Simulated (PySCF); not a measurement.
# SiH (SMILES [SiH]): UM06-2X/ccECP-cc-pVDZ (core potential)

What is the vertical ionisation energy of SiH at UM06-2X/ccECP-cc-pVDZ (core potential)? Input form: a Python script.

The calculation is run with PySCF 2.14.0.

8 further runs of the same task are left out: 8 set aside as unsound or not needed.

**What is known from experiment.**

Silylidyne, SiH: measured properties of the free radical

All values refer to the gas-phase diatomic molecule and, apart from the plasma measurement, describe its ground state. All are taken from reference works.

Electronic spectroscopy gives the rotational constant of the X ²Π state, B_e = 7.500 cm⁻¹ [5]. For ²⁸SiH this constant corresponds to the compiled bond lengths, which are 1.520 Å [2] and 1.521 Å [3].

For the vibration, molecular spectroscopy gives a harmonic wavenumber ω_e of 2045 cm⁻¹ for ²⁸SiH [4], while another compilation has 2041.8 cm⁻¹ [2]. Both are harmonic constants, so they compare directly with a calculated harmonic frequency and not with an anharmonic fundamental.

Laser-induced fluorescence detects the radical in silane or disilane plasmas, where it is excited from X ²Π to A ²Δ at 413 nm [6]. This corresponds to a photon energy of about 3.0 eV.

The compiled dissociation energy D₀ is 3.06 eV [4]. It is counted from the lowest vibrational level, so a well depth calculated without zero-point energy should be larger by roughly 0.13 eV, which far exceeds the last digit quoted.

Compiled thermochemical data give an enthalpy of formation from the elements of 376.6 ± 8.4 kJ/mol at 298 K [1]. That uncertainty, nearly 0.1 eV, limits how closely the value can test a calculated energy.

Sources

[1] a printed reference work, on enthalpies of formation of free radicals
[2] a printed reference work, on ab initio calculations of small molecule properties
[3] a printed reference work, on bond force constants and lengths of diatomic molecules
[4] a printed reference work, on spectroscopic constants of diatomic molecules
[5] a printed reference work, on spectroscopic constants of diatomic molecules
[6] a printed reference work, on laser-induced fluorescence detection of plasma species

The runs below aren't set against these values.

## (1) The system as given

SiH: 2 atoms, total charge 0, spin state doublet. SMILES: `[SiH]`. Geometry: relaxed at PBE0-D4/def2-TZVP.

Bond lengths: Si1–H2 1.532 Å.

## (2) The energy at UM06-2X/ccECP-cc-pVDZ (core potential)

File start.xyz:

```xyz
2
HSi
Si     0.000000     0.000000    -0.007580
H      0.000000     0.000000     1.524140
```

File input.py:

```python
# HSi
from pyscf import gto, dft

mol = gto.M(
    atom='start.xyz',
    verbose=3,
    basis='ccecp-cc-pvdz',
    spin=1,
    ecp='ccecp',
    charge=0,
    max_memory=1860,
)

ks = dft.UKS(mol)
ks.xc = 'm06-2x'
ks.grids.level = 5
ks.conv_tol = 1e-10
ks.kernel()
if not ks.converged:
    ks = ks.newton().run(ks.mo_coeff, ks.mo_occ)

e_final = ks.e_tot
print('E = %.10f Eh' % e_final)
```

Run with:

```console
$ OMP_NUM_THREADS=1 python input.py
```

Output:

```text
converged SCF energy = -4.34221737456955  <S^2> = 0.75267643  2S+1 = 2.0026746
E = -4.3422173746 Eh
```

Run time: 2.7 s. Hardware: 1 thread of Arm Neoverse V1, shared host; peak memory 0.19 GiB.

## (3) The singlet cation at the same level

File job.py:

```python
from pyscf import gto, dft

system = gto.M(
    atom='''
Si   0.000000   0.000000  -0.007580
H    0.000000   0.000000   1.524140
''',
    verbose=3,
    basis='ccecp-cc-pvdz',
    charge=1,
    max_memory=1860,
    spin=0,
    ecp='ccecp',
)

mf = dft.RKS(system)
mf.xc = 'm06-2x'
mf.conv_tol = 1e-10
mf.grids.level = 5
mf.kernel()
if not mf.converged:
    mf = mf.newton().run(mf.mo_coeff, mf.mo_occ)

e_final = mf.e_tot
print('Final energy', e_final)
```

Run with:

```console
$ OMP_NUM_THREADS=1 python job.py
```

Output:

```text
converged SCF energy = -4.05830865631113
Final energy -4.058308656311128
```

It took 1.6 s on 1 thread of Arm Neoverse V1, shared host; peak memory 0.17 GiB.

## (4) What came out

Level: UM06-2X/ccECP-cc-pVDZ (core potential).

```
                                          quantity        value
                         doublet SiH: total energy  -4.34222 Eh
                        doublet SiH: dipole moment       0.22 D
   doublet SiH: HOMO energy (highest over α and β)     -6.04 eV
    doublet SiH: LUMO energy (lowest over α and β)     -2.27 eV
                                 doublet SiH: ⟨S²⟩        0.753
                      singlet cation: total energy  -4.05831 Eh
                       singlet cation: HOMO energy    -16.63 eV
                       singlet cation: LUMO energy     -8.72 eV
                     singlet cation: HOMO–LUMO gap      7.91 eV
vertical ionisation energy (to the singlet cation)     7.726 eV
```

**Reading.** Removing an electron at fixed nuclei costs 7.73 eV (178 kcal/mol). Only the singlet of the ionised species was computed; a triplet could lie lower.
